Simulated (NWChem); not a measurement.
# BrCl (bromine chloride) at 6 levels

Aim: a comparison of 6 runs (HF/STO-3G, HF/3-21G, PBE0/def2-SVP, B3LYP/6-31G*, TPSSh/cc-pVTZ, MP2/def2-TZVPPD) of BrCl (bromine chloride). 

The results are computed with NWChem 7.3.0.

1 further run of the same task is left out (set aside as unsound or not needed).

**Experimental background.**

The values below refer to the gaseous diatomic molecule and come from reference works.

Microwave spectroscopy gives an equilibrium bond length r_e of 2.136091 ± 0.000021 Å [4]. Other compiled bond lengths are 2.138 Å [6] and 2.14 Å, the latter resting mainly on molecular spectroscopy [5]. Because r_e refers to the minimum of the potential curve, it can be compared directly with a calculated minimum, without a vibrational correction.

The energy for dissociation into gaseous Br and Cl atoms is listed as 51.5 kcal/mol at 298 K [1]. Compiled bond energies are 51.5 kcal/mol [2] and 52.1 kcal/mol [3]. The formation enthalpy at 298 K, combined with the well-known enthalpies of the atoms, leads to slightly more than 52 kcal/mol, which favours the higher figure at that temperature. A static calculation without spin–orbit coupling should give a larger well depth. Fine structure of the separated atoms, chiefly bromine, lowers the measured energy by about 4 kcal/mol, and zero-point motion lowers it by a further 0.6 kcal/mol or so. Thermal enthalpy at 298 K restores about 0.7 kcal/mol.

The standard enthalpy of formation of the gas is 14.6 kJ/mol [7], also given as 3.50 kcal/mol at 298 K [8]. At 0 K it is 5.28 kcal/mol [9]. The two temperatures involve different reference states, since bromine is liquid at 298 K and crystalline at 0 K.

The electric dipole moment has a magnitude of 0.52 D [10].

The nuclear quadrupole coupling constant eQq/h of ³⁵Cl, from hyperfine structure in the microwave rotational spectrum, is −103.6 MHz [12]; a 1955 compilation gives the same magnitude [11]. This is an early value, and later microwave work puts the magnitude roughly 1 % lower. For ⁷⁹Br the magnitude is 876.8 MHz [11].

Sources

[1] a printed reference work, on bond dissociation energies of gaseous molecules
[2] a printed reference work, on lone pairs, electronegativity and diatomic bond energies
[3] a printed reference work, on bond properties of heteronuclear diatomic molecules
[4] a printed reference work, on nuclear moments and diatomic microwave bond lengths
[5] a printed reference work, on bond energies and bond lengths of simple molecules
[6] a printed reference work, on bond force constants and lengths of diatomic molecules
[7] a printed reference work, on standard thermodynamic properties of inorganic substances
[8] a printed reference work, on thermodynamic properties of gaseous interhalogen compounds
[9] a printed reference work, on thermochemical properties of bromine and cadmium compounds
[10] a printed reference work, on molecular shape, bond polarity and dipole moments
[11] a printed reference work, on nuclear quadrupole coupling in diatomic halides
[12] a printed reference work, on nuclear quadrupole coupling constants and chemical bonding

This is context; the session makes no direct comparison.

## (1) The molecule

BrCl has 2 atoms, charge 0, and is taken as a singlet. As SMILES, `ClBr`. Geometry: the measured bond length.

Bond lengths: Cl1–Br2 2.136 Å.

## (2) Energy and forces at HF/STO-3G (run 1)

mol.nw

```
start mol
memory 2200 mb

geometry units angstrom noautosym nocenter noautoz
   Cl     0.000000     0.000000     0.000000
   Br     0.000000     0.000000     2.136065
end

basis spherical bse
   Cl library STO-3G
   Br library STO-3G
end

scf
   thresh 1e-08
   maxiter 80
   noprint "final vectors analysis"
end

task scf gradient
```

The run is started by

```sh
nwchem mol.nw > mol.out
```

The log of the run:

```text
[...]
  functions       =    27
[...]
  wavefunction    = RHF
[...]
         Total SCF energy =  -2999.226300012063
      One-electron energy =  -4483.379367942174
      Two-electron energy =   1336.750969606876
 Nuclear repulsion energy =    147.402098323235
        Time for solution =      0.6s
[...]
                         RHF ENERGY GRADIENTS
    atom               coordinates                        gradient
                 x          y          z           x          y          z
   1 Cl      0.000000   0.000000   0.000000   -0.000000   0.000000   0.022351
   2 Br      0.000000   0.000000   4.036578    0.000000  -0.000000  -0.022351
[...]
```

It took 1.5 s on 1 thread of Intel Xeon Platinum 8375C at 2.90GHz (Ice Lake), shared host; peak memory 0.1 GiB.

## (3) Energy and gradient at HF/3-21G (run 2)

input.nw

```
echo
start input
title "bromine chloride"
memory total 2200 mb
charge 0
geometry units angstroms noautosym nocenter noautoz
  Cl     0.000000     0.000000     0.000000
  Br     0.000000     0.000000     2.136065
end
basis spherical bse
  Cl library 3-21G
  Br library 3-21G
end
scf
  singlet
  rhf
  thresh 1e-08
  maxiter 80
end
task scf gradient
```

The run is started by

```sh
nwchem input.nw > input.out
```

The log of the run:

```text
[...]
  functions       =    35
[...]
  wavefunction    = RHF
[...]
         Total SCF energy =  -3017.302310574808
      One-electron energy =  -4495.469622514465
      Two-electron energy =   1330.765213616423
 Nuclear repulsion energy =    147.402098323235
        Time for solution =      0.9s
[...]
                         RHF ENERGY GRADIENTS
    atom               coordinates                        gradient
                 x          y          z           x          y          z
   1 Cl      0.000000   0.000000   0.000000   -0.000000   0.000000   0.076603
   2 Br      0.000000   0.000000   4.036578    0.000000  -0.000000  -0.076603
[...]
```

It took 2 s on 1 thread of Intel Xeon Platinum 8375C at 2.90GHz (Ice Lake), shared host; peak memory 0.1 GiB.

Run 3 isn't shown in full; the table further down has it.

## (4) Energy and gradient at B3LYP/6-31G(d) (spherical functions) (run 4)

mol.nw

```
start mol
memory stack 880 mb heap 220 mb global 1100 mb
charge 0
geometry units angstrom noautosym nocenter noautoz
 Cl    0.000000    0.000000    0.000000
 Br    0.000000    0.000000    2.136065
end
basis "ao basis" spherical bse
 Cl library 6-31G*
 Br library 6-31G*
end
dft
 xc b3lyp
 grid xfine
 convergence energy 1e-08
 maxiter 100
 mulliken
end
task dft gradient
```

The run is started by

```sh
nwchem mol.nw > mol.out
```

The log of the run:

```text
[...]
          Wavefunction type:  closed shell.
          No. of atoms     :     2
          No. of electrons :    52
[...]
          Charge           :     0
          Spin multiplicity:     1
[...]
          AO basis - number of functions:    50
[...]
              XC Information
              --------------
                         B3LYP Method XC Potential
                     Hartree-Fock (Exact) Exchange  0.200
                        Slater Exchange Functional  0.800 local
                    Becke 1988 Exchange Functional  0.720 non-local
              Lee-Yang-Parr Correlation Functional  0.810
                  VWN I RPA Correlation Functional  0.190 local
[...]
 d= 0,ls=0.0,diis     1  -3034.0155526126 -3.18D+03  1.26D-02  2.48D-01     1.3
[...]
 d= 0,ls=0.0,diis     8  -3034.0401926397 -4.57D-09  2.70D-07  1.80D-10     6.5
         Total DFT energy =    -3034.040192639713
      One electron energy =    -4509.608258752205
           Coulomb energy =     1447.762351872114
    Exchange-Corr. energy =     -119.596384082857
 Nuclear repulsion energy =      147.402098323235
[...]
      Total Density - Mulliken Population Analysis
     ---------------------------------------------
    Atom       Charge   Shell Charges
 -----------   ------   -------------------------------------------------------
    1 Cl  17    17.05   2.00  2.00  5.97  1.45  3.54  0.53  1.54  0.02
    2 Br  35    34.95   2.00  2.00  6.00  2.00  5.99  1.67  3.72  0.31  1.21  6.95  2.92  0.19
[...]
  wavefunction    = closed shell
                         DFT ENERGY GRADIENTS
    atom               coordinates                        gradient
                 x          y          z           x          y          z
   1 Cl      0.000000   0.000000   0.000000   -0.000000   0.000000   0.017041
   2 Br      0.000000   0.000000   4.036578    0.000000  -0.000000  -0.017041
[...]
```

Run time: 11 s. Hardware: 1 thread of Intel Xeon Platinum 8375C at 2.90GHz (Ice Lake), shared host; peak memory 0.12 GiB.

Run 5 isn't shown in full; the table further down has it.

## (5) Energy and gradient at MP2/def2-TZVPPD (run 6)

run.py

```python
from ase import Atoms
from ase.calculators.nwchem import NWChem

molecule = Atoms(['Cl', 'Br'], positions=[
    [0.000000, 0.000000, 0.000000],
    [0.000000, 0.000000, 2.136065],
])

calc = NWChem(
    label='struct',
    theory='mp2',
    memory='2200 mb',
    basis='def2-TZVPPD',
    basispar='spherical bse',
    scf={'nopen': '0', 'rhf': None, 'thresh': '1e-08', 'maxiter': '80'},
    mp2={'freeze': 'core 14', 'tight': None},
)
molecule.calc = calc

forces = molecule.get_forces()
print("Total energy (eV):", round(molecule.get_potential_energy(), 6))
print("forces (eV/A):")
for s, f in zip(molecule.symbols, forces):
    print(f"{s:2s} {f[0]:10.5f} {f[1]:10.5f} {f[2]:10.5f}")
```

The run is started by

```sh
export ASE_NWCHEM_COMMAND="nwchem PREFIX.nwi > PREFIX.nwo"
python run.py
```

The log of the run:

```text
Total energy (eV): -82514.987798
forces (eV/A):
Cl    0.00000   -0.00000    0.11935
Br   -0.00000    0.00000   -0.11935
```

The calculator wrote struct.nwi:

```
title "struct"

permanent_dir struct

scratch_dir struct

start struct

geometry units angstrom nocenter noautosym noautoz
  Cl 0.0000000000000000e+00 0.0000000000000000e+00 0.0000000000000000e+00
  Br 0.0000000000000000e+00 0.0000000000000000e+00 2.1360649999999999e+00
end

memory 2200 mb

basis spherical bse noprint
   * library def2-TZVPPD
end

scf
  nopen 0
  rhf
  thresh 1e-08
  maxiter 80
end
mp2
  freeze core 14
  tight
end

task mp2 gradient
```

struct.nwo:

```text
Northwest Computational Chemistry Package (NWChem) 7.3.0
             --------------------------------------------------------

           Job information
           ---------------

    nwchem branch   = 7.3.0
    use scalapack   = T
    input           = struct.nwi
    prefix          = struct.
    data base       = struct/struct.db
    status          = startup
    nproc           =        1

           Memory information
           ------------------

    heap     =     72089594 doubles =      550.0 Mbytes
    stack    =     72089599 doubles =      550.0 Mbytes
    global   =    144179200 doubles =     1100.0 Mbytes (distinct from heap & stack)
    total    =    288358393 doubles =     2200.0 Mbytes
    verify   = yes
    hardfail = no

[... 33 lines left out ...]
            Nuclear Dipole moment (a.u.)
[... 57 lines left out ...]
 1-e energy   =   -4511.355283
[... 7 lines left out ...]
         Quadratically convergent ROHF
[... 3 lines left out ...]
 Final Fock-matrix accuracy:          1.000E-10
[... 13 lines left out ...]
         Total SCF energy =  -3031.903622526065
[... 1 line left out ...]
      Two-electron energy =   1331.365434436920
[... 4 lines left out ...]
             Final eigenvalues
[... 406 lines left out ...]
 CPHF converged to   1.6D-07 in   11 iters
[... 11 lines left out ...]
 MP2 RHF      natural orbital occupation numbers
[... 111 lines left out ...]
  MP2 natural orbitals output to struct/struct.mp2nos

                         mp2 ENERGY GRADIENTS

    atom               coordinates                        gradient
                 x          y          z           x          y          z
   1 Cl      0.000000   0.000000   0.000000   -0.000000   0.000000  -0.002321
   2 Br      0.000000   0.000000   4.036578    0.000000  -0.000000   0.002321

                 ----------------------------------------
                 |  Time  |  1-e(secs)   |  2-e(secs)   |
                 ----------------------------------------
                 |  CPU   |       0.01   |      14.77   |
                 ----------------------------------------
                 |  WALL  |       0.01   |      14.77   |
                 ----------------------------------------
 -----------------------
 Task  times  cpu:      101.7s     wall:      101.7s
 Total times  cpu:      101.7s     wall:      101.7s
```

Wall time 1.7 min (1 thread of Intel Xeon Platinum 8375C at 2.90GHz (Ice Lake), shared host); peak memory 0.4 GiB.

## (6) All runs side by side

```
run                               level  iteration cap  module   energy (Eh)  dipole moment (D)  largest force (eV/Å)  wall time
  1                           HF/STO-3G             80     scf  -2999.226300               1.17                 1.149      1.5 s
  2                            HF/3-21G             80     scf  -3017.302311               1.14                 3.939        2 s
  3                       PBE0/def2-SVP            100     dft  -3033.420296                  –                 0.512      7.5 s
  4  B3LYP/6-31G* (spherical functions)            100     dft  -3034.040193               0.54                 0.876       11 s
  5                       TPSSh/cc-pVTZ            100     dft  -3034.331093               0.45                 0.294    2.7 min
  6                     MP2/def2-TZVPPD             80     mp2  -3032.369896               0.45                 0.119    1.7 min
```

## (7) Results

| quantity | value |
| --- | --- |
| run 6: total energy | -3032.36990 Eh |
| run 6: dipole moment (of the density that the program reports) | 0.45 D |
| run 6: HOMO energy (Hartree–Fock orbitals) | -11.49 eV |
| run 6: LUMO energy (Hartree–Fock orbitals) | 0.22 eV |
| run 6: HOMO–LUMO gap (Hartree–Fock orbitals) | 11.71 eV |
| run 6: correlation energy (14 core orbitals frozen) | -466.3 mEh |
| run 6: largest force on an atom | 0.119 eV/Å |

In words: Over runs 1, 2, 4, 5, 6 the dipole moment (its size) runs from 0.45 D (MP2/def2-TZVPPD) to 1.17 D (HF/STO-3G). The two ends differ in method and basis. Over runs 2, 4, 5 the HOMO–LUMO gap runs from 3.80 eV (TPSSh/cc-pVTZ) to 11.87 eV (HF/3-21G). Totals of different functionals can't be ranked against each other. In run 1 the basis is minimal, so the values are rough. All runs together took 4.8 min, the longest 2.7 min.
